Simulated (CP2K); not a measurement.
# HCTH120-D3(0)/pob-DZVP-rev2 (electric field (-0.002, 0, 0) a.u., ngrids 4) run of Cl2 (chlorine)

What is the energy change on altering one bond length of Cl2 (chlorine) at HCTH120-D3(0)/pob-DZVP-rev2 (electric field (-0.002, 0, 0) a.u., ngrids 4)? 

The results are computed with CP2K 2026.2.

5 further runs of the same task are left out: 3 that didn't finish, 2 set aside as unsound or not needed.

**Experimental background.**

Molecular chlorine, $\mathrm{Cl_2}$: measured properties

Chlorine is a diatomic gas under ordinary conditions. The values below are compiled ones from reference works and describe the gaseous molecule.

Spectroscopy gives an equilibrium bond length of $0.1989\ \mathrm{nm}$ [7]. Another compilation has $1.99\ \text{Å}$ [2], and an old value from band spectra is $1.98\ \text{Å}$ [8]. The harmonic constant of the stretching vibration is listed as $559.7\ \mathrm{cm^{-1}}$ [2]. An older spectroscopic value of $564.9\ \mathrm{cm^{-1}}$ [7] is doubtful, since it lies above the usual harmonic constant of about $560\ \mathrm{cm^{-1}}$, and the observed fundamental is lower still.

The spectroscopic dissociation energy $D_0$ is $2.481\ \mathrm{eV}$ [7]. The bond dissociation energy at $298\ \mathrm{K}$, from thermochemical data, is $58.2\ \mathrm{kcal/mol}$ [5], or about $2.5\ \mathrm{eV}$; the same figure is also tabulated simply as the bond energy [6]. The value at $298\ \mathrm{K}$ is expected to exceed $D_0$ by about $0.04\ \mathrm{eV}$, because it includes the thermal enthalpy of the atoms and the molecule. A static calculation without spin-orbit coupling should give a well deeper than $D_0$ by roughly $0.1\ \mathrm{eV}$, about one third of it from zero-point energy and the rest from the spin-orbit lowering of the two free atoms.

The first ionization energy is given as $11.48 \pm 0.01\ \mathrm{eV}$ [1] and as $11.50\ \mathrm{eV}$ [2]. For the electron affinity there are two older values, $2.44\ \mathrm{eV}$ [13] and $2.5\ \mathrm{eV}$ [12]. Both are close to the accepted adiabatic affinity of about $2.4\ \mathrm{eV}$; the vertical affinity is much smaller, as the bond lengthens considerably in the anion.

The mean polarizability volume is $4.50\ \text{Å}^3$ from molar refraction [11]. Other compiled values are $4.6 \times 10^{-30}\ \mathrm{m^3}$ [10] and an older $46.1 \times 10^{-25}\ \mathrm{cm^3}$ [9], which agree with each other at about $4.6\ \text{Å}^3$.

The molar heat capacity of the gas at constant pressure is $34.13\ \mathrm{J\,K^{-1}\,mol^{-1}}$ at $288.15\ \mathrm{K}$ and $1\ \mathrm{atm}$ [4]. At constant volume it is $6.01\ \mathrm{cal\,K^{-1}\,mol^{-1}}$ at room temperature [3], slightly below the usual value of roughly $6.1$ in the same unit.

Sources

[1] a printed reference work, on ionization potentials of molecular species
[2] a printed reference work, on atomic polarizabilities and spectroscopic constants of diatomic molecules
[3] a printed reference work, on kinetic theory and specific heats of gases
[4] a printed reference work, on heat capacities of gases and energy equipartition
[5] a printed reference work, on bond dissociation energies of gaseous molecules
[6] a printed reference work, on lone pairs, electronegativity and diatomic bond energies
[7] a printed reference work, on molecular spectroscopy data for small molecules
[8] a printed reference work, on interatomic potentials and constants of diatomic molecules
[9] a printed reference work, on high-pressure gas chromatography with supercritical mobile phases
[10] a printed reference work, on induced dipole interactions and molecular polarizabilities
[11] a printed reference work, on dipole moments and polarizabilities of small molecules
[12] a printed reference work, on ionization and excitation processes in gas plasmas
[13] a printed reference work, on molecular dipole moments, polarizabilities and electron affinities

This is context; the session makes no direct comparison.

**1. The system as given**

Cl2: 2 atoms, total charge 0, spin state singlet. SMILES: `ClCl`. Geometry: relaxed at PBE0-D4/def2-TZVP.

Bond lengths: Cl1–Cl2 1.984 Å.

**2. Energy and forces at HCTH120-D3(0)/pob-DZVP-rev2 (electric field (-0.002, 0, 0) a.u., ngrids 4)**

molecule.pdb

```
HETATM    1 Cl   MOL A   1       0.846  -0.282   0.434  1.00  0.00          CL
HETATM    2 Cl   MOL A   1      -0.846   0.282  -0.434  1.00  0.00          CL
END
```

job.inp

```
&GLOBAL
   PROJECT job
   RUN_TYPE ENERGY_FORCE
   PRINT_LEVEL MEDIUM
&END GLOBAL

&FORCE_EVAL
   METHOD QUICKSTEP
   &DFT
      BASIS_SET_FILE_NAME BASIS_pob
      POTENTIAL_FILE_NAME POTENTIAL
      &QS
         METHOD GAPW
         EPS_DEFAULT 1.0E-10
      &END QS
      &MGRID
         CUTOFF 220
         REL_CUTOFF 50
         NGRIDS 4
      &END MGRID
      ! no periodic images
      &POISSON
         PERIODIC NONE
         POISSON_SOLVER MT
         &MT
            ALPHA 7
            REL_CUTOFF 1.5
         &END MT
      &END POISSON
      &SCF
         SCF_GUESS ATOMIC
         EPS_SCF 1.0E-06
         MAX_SCF 150
         ADDED_MOS 10
         &DIAGONALIZATION
            ALGORITHM STANDARD
         &END DIAGONALIZATION
         &MIXING
            METHOD DIRECT_P_MIXING
            ALPHA 0.4
         &END MIXING
      &END SCF
      &XC
         &XC_FUNCTIONAL
            &GGA_XC_HCTH_120
            &END GGA_XC_HCTH_120
         &END XC_FUNCTIONAL
         &VDW_POTENTIAL
            POTENTIAL_TYPE PAIR_POTENTIAL
            &PAIR_POTENTIAL
               TYPE DFTD3
               PARAMETER_FILE_NAME dftd3.dat
               REFERENCE_FUNCTIONAL HCTH120
               R_CUTOFF 15
            &END PAIR_POTENTIAL
         &END VDW_POTENTIAL
      &END XC
      &EXTERNAL_POTENTIAL
         FUNCTION A*(X-B)
         PARAMETERS A B
         VALUES 0.002 4.65
         UNITS hartree*bohr^-1 angstrom
      &END EXTERNAL_POTENTIAL
      &PRINT
         &MOMENTS
            PERIODIC F
            REFERENCE COM
            MAX_MOMENT 1
         &END MOMENTS
         &MO ON
            ENERGIES T
            OCCUPATION_NUMBERS T
            NDIGITS 6
            &EACH
               QS_SCF 0
            &END EACH
            ADD_LAST NUMERIC
         &END MO
         &HIRSHFELD OFF
         &END HIRSHFELD
      &END PRINT
   &END DFT
   ! structure
   &SUBSYS
      ! vacuum box
      &CELL
         ABC 9.3 8.2 8.5
         PERIODIC NONE
      &END CELL
      &TOPOLOGY
         COORD_FILE_NAME molecule.pdb
         COORD_FILE_FORMAT PDB
         CONN_FILE_FORMAT OFF
         &CENTER_COORDINATES
         &END CENTER_COORDINATES
      &END TOPOLOGY
      &KIND Cl
         BASIS_SET pob-DZVP-rev2
         POTENTIAL ALL
      &END KIND
   &END SUBSYS
   &PRINT
      &FORCES ON
      &END FORCES
   &END PRINT
&END FORCE_EVAL
```

On the command line:

```bash
$ OMP_NUM_THREADS=1 cp2k.psmp -i job.inp -o job.out
```

The program printed:

```text
CP2K| version string:                                       CP2K version 2026.2
[...]
 GLOBAL| Method name                                                        CP2K
[...]
 GLOBAL| Run type                                                   ENERGY_FORCE
[...]
 DFT| Spin restricted Kohn-Sham (RKS) calculation                            RKS
 DFT| Multiplicity                                                             1
[...]
 DFT| Charge                                                                   0
[...]
 FUNCTIONAL| GGA_XC_HCTH_120:
[...]
 QS| Method:                                                                GAPW
[...]
 QS| Density cutoff [a.u.]:                                                110.0
[...]
 QS| Relative density cutoff [a.u.]:                                        25.0
[...]
                             - Atoms:                                          2
[...]
                             - Spherical basis functions:                     36
[...]
 Number of electrons:                                                         34
[...]
     1 P_Mix/Diag. 0.40E+00    0.3     0.38774166      -920.3270253566 -9.20E+02
[...]
    11 DIIS/Diag.  0.69E-06    0.3     0.00000058      -920.1612197167 -6.82E-13
  *** SCF run converged in    11 steps ***
[...]
  Overlap energy of the core charge distribution:               0.00000000783346
  Self energy of the core charge distribution:               -397.68485279341849
  Core Hamiltonian energy:                                   -530.69092203639207
  Hartree energy:                                              66.33995546006781
  Exchange-correlation energy:                                 -8.42870893677735
  Dispersion energy:                                           -0.00001562658875
[...]
                     Mulliken Population Analysis
 #  Atom  Element  Kind  Atomic population                           Net charge
       1     CL       1         17.009333                             -0.009333
       2     CL       1         16.990667                              0.009333
 # Total charge                             34.000000                 -0.000000
[...]
  Dipole moment [Debye]
    X= -0.1164177E+00 Y=  0.2228510E-01 Z= -0.3429623E-01  Total=      0.1233934
 ENERGY| Total FORCE_EVAL ( QS ) energy [hartree]           -920.161219716695769
 FORCES| Atomic forces [hartree/bohr]
 FORCES|   Atom     x               y               z               |f|
 FORCES|      1  3.11493118E-02 -1.05504522E-02  1.64753823E-02   3.67835545E-02
 FORCES|      2 -3.11510590E-02  1.05502408E-02 -1.64741417E-02   3.67844180E-02
 FORCES| Sum    -1.74729287E-06 -2.11370918E-07  1.24053178E-06
 FORCES| Total atomic force                                       2.15328334E-06
[...]
```

Run time: 4.2 s. Hardware: 1 thread of Arm Neoverse V1, shared host; peak memory 0.38 GiB.

**3. The distorted shape at the same level**

molecule.pdb

```
HETATM    1 Cl   MOL A   1       0.902  -0.311   0.443  1.00  0.00          CL
HETATM    2 Cl   MOL A   1      -0.811   0.316  -0.466  1.00  0.00          CL
END
```

qs.inp

```
&GLOBAL
    PROJECT qs
    RUN_TYPE ENERGY_FORCE
    PRINT_LEVEL MEDIUM
&END GLOBAL

&FORCE_EVAL
    METHOD QUICKSTEP
    &DFT
        BASIS_SET_FILE_NAME BASIS_pob
        POTENTIAL_FILE_NAME POTENTIAL
        &QS
            METHOD GAPW
            EPS_DEFAULT 1.0E-10
        &END QS
        &MGRID
            CUTOFF 220
            REL_CUTOFF 50
            NGRIDS 4
        &END MGRID
        &POISSON
            PERIODIC NONE
            POISSON_SOLVER MT
            &MT
                ALPHA 7
                REL_CUTOFF 1.5
            &END MT
        &END POISSON
        # self-consistent field
        &SCF
            SCF_GUESS ATOMIC
            EPS_SCF 1.0E-06
            MAX_SCF 150
            ADDED_MOS 10
            &DIAGONALIZATION
                ALGORITHM STANDARD
            &END DIAGONALIZATION
            &MIXING
                METHOD DIRECT_P_MIXING
                ALPHA 0.4
            &END MIXING
        &END SCF
        &XC
            &XC_FUNCTIONAL
                &GGA_XC_HCTH_120
                &END GGA_XC_HCTH_120
            &END XC_FUNCTIONAL
            &VDW_POTENTIAL
                POTENTIAL_TYPE PAIR_POTENTIAL
                &PAIR_POTENTIAL
                    TYPE DFTD3
                    PARAMETER_FILE_NAME dftd3.dat
                    REFERENCE_FUNCTIONAL HCTH120
                    R_CUTOFF 15
                &END PAIR_POTENTIAL
            &END VDW_POTENTIAL
        &END XC
        &EXTERNAL_POTENTIAL
            FUNCTION A*(X-B)
            PARAMETERS A B
            VALUES 0.002 4.65
            UNITS hartree*bohr^-1 angstrom
        &END EXTERNAL_POTENTIAL
        # extra output
        &PRINT
            &MOMENTS
                PERIODIC F
                REFERENCE COM
                MAX_MOMENT 1
            &END MOMENTS
            &MO ON
                ENERGIES T
                OCCUPATION_NUMBERS T
                NDIGITS 6
                &EACH
                    QS_SCF 0
                &END EACH
                ADD_LAST NUMERIC
            &END MO
            &HIRSHFELD OFF
            &END HIRSHFELD
        &END PRINT
    &END DFT
    &SUBSYS
        # box in angstrom
        &CELL
            ABC 9.3 8.2 8.5
            PERIODIC NONE
        &END CELL
        &TOPOLOGY
            COORD_FILE_NAME molecule.pdb
            COORD_FILE_FORMAT PDB
            CONN_FILE_FORMAT OFF
            &CENTER_COORDINATES
            &END CENTER_COORDINATES
        &END TOPOLOGY
        &KIND Cl
            BASIS_SET pob-DZVP-rev2
            POTENTIAL ALL
        &END KIND
    &END SUBSYS
    &PRINT
        &FORCES ON
        &END FORCES
    &END PRINT
&END FORCE_EVAL
```

On the command line:

```bash
$ OMP_NUM_THREADS=1 cp2k.psmp qs.inp > qs.out
```

The program printed:

```text
CP2K| version string:                                       CP2K version 2026.2
[...]
 GLOBAL| Method name                                                        CP2K
[...]
 GLOBAL| Run type                                                   ENERGY_FORCE
[...]
 DFT| Spin restricted Kohn-Sham (RKS) calculation                            RKS
 DFT| Multiplicity                                                             1
[...]
 DFT| Charge                                                                   0
[...]
 FUNCTIONAL| GGA_XC_HCTH_120:
[...]
 QS| Method:                                                                GAPW
[...]
 QS| Density cutoff [a.u.]:                                                110.0
[...]
 QS| Relative density cutoff [a.u.]:                                        25.0
[...]
                             - Atoms:                                          2
[...]
                             - Spherical basis functions:                     36
[...]
 Number of electrons:                                                         34
[...]
     1 P_Mix/Diag. 0.40E+00    0.3     0.36899256      -920.2784915600 -9.20E+02
[...]
    10 DIIS/Diag.  0.16E-05    0.3     0.00000074      -920.1637615835 -2.10E-10
  *** SCF run converged in    10 steps ***
[...]
  Overlap energy of the core charge distribution:               0.00000000231657
  Self energy of the core charge distribution:               -397.68485279341849
  Core Hamiltonian energy:                                   -530.73330421454102
  Hartree energy:                                              66.37808300663670
  Exchange-correlation energy:                                 -8.41308621036665
  Dispersion energy:                                           -0.00001941362960
[...]
                     Mulliken Population Analysis
 #  Atom  Element  Kind  Atomic population                           Net charge
       1     CL       1         17.009647                             -0.009647
       2     CL       1         16.990353                              0.009647
 # Total charge                             34.000000                  0.000000
[...]
  Dipole moment [Debye]
    X= -0.1200437E+00 Y=  0.2581086E-01 Z= -0.3741903E-01  Total=      0.1283622
 ENERGY| Total FORCE_EVAL ( QS ) energy [hartree]           -920.163761583528526
 FORCES| Atomic forces [hartree/bohr]
 FORCES|   Atom     x               y               z               |f|
 FORCES|      1  1.06769651E-02 -4.06665796E-03  5.67635883E-03   1.27575993E-02
 FORCES|      2 -1.06780532E-02  4.06517539E-03 -5.67548346E-03   1.27576480E-02
 FORCES| Sum    -1.08803735E-06 -1.48257362E-06  8.75367700E-07
 FORCES| Total atomic force                                       2.03669301E-06
[...]
```

Wall time 4.2 s (1 thread of Arm Neoverse V1, shared host); peak memory 0.38 GiB.

**4. Summary of results**

Level: HCTH120-D3(0)/pob-DZVP-rev2 (electric field (-0.002, 0, 0) a.u., ngrids 4).

```
                                                           quantity          value
                                          first shape: total energy  -920.16122 Eh
                                         first shape: dipole moment         0.12 D
                                         first shape: HOMO–LUMO gap        3.18 eV
                                     first shape: dispersion energy   -0.04 kJ/mol
                              first shape: largest force on an atom     1.892 eV/Å
                                      distorted shape: total energy  -920.16376 Eh
                                     distorted shape: dipole moment         0.13 D
                                     distorted shape: HOMO–LUMO gap        2.83 eV
                                 distorted shape: dispersion energy   -0.05 kJ/mol
                          distorted shape: largest force on an atom     0.656 eV/Å
energy change with the Cl1–Cl2 bond stretched from 1.984 to 2.038 Å      -0.069 eV
```

With the Cl1–Cl2 bond stretched from 1.984 to 2.038 Å the energy falls by 0.07 eV (6.7 kJ/mol). The first shape isn't relaxed at this level, so the change isn't measured from a minimum. The largest force (first shape) is 1.89 eV/Å: the shape isn't a stationary point for this species at this level.
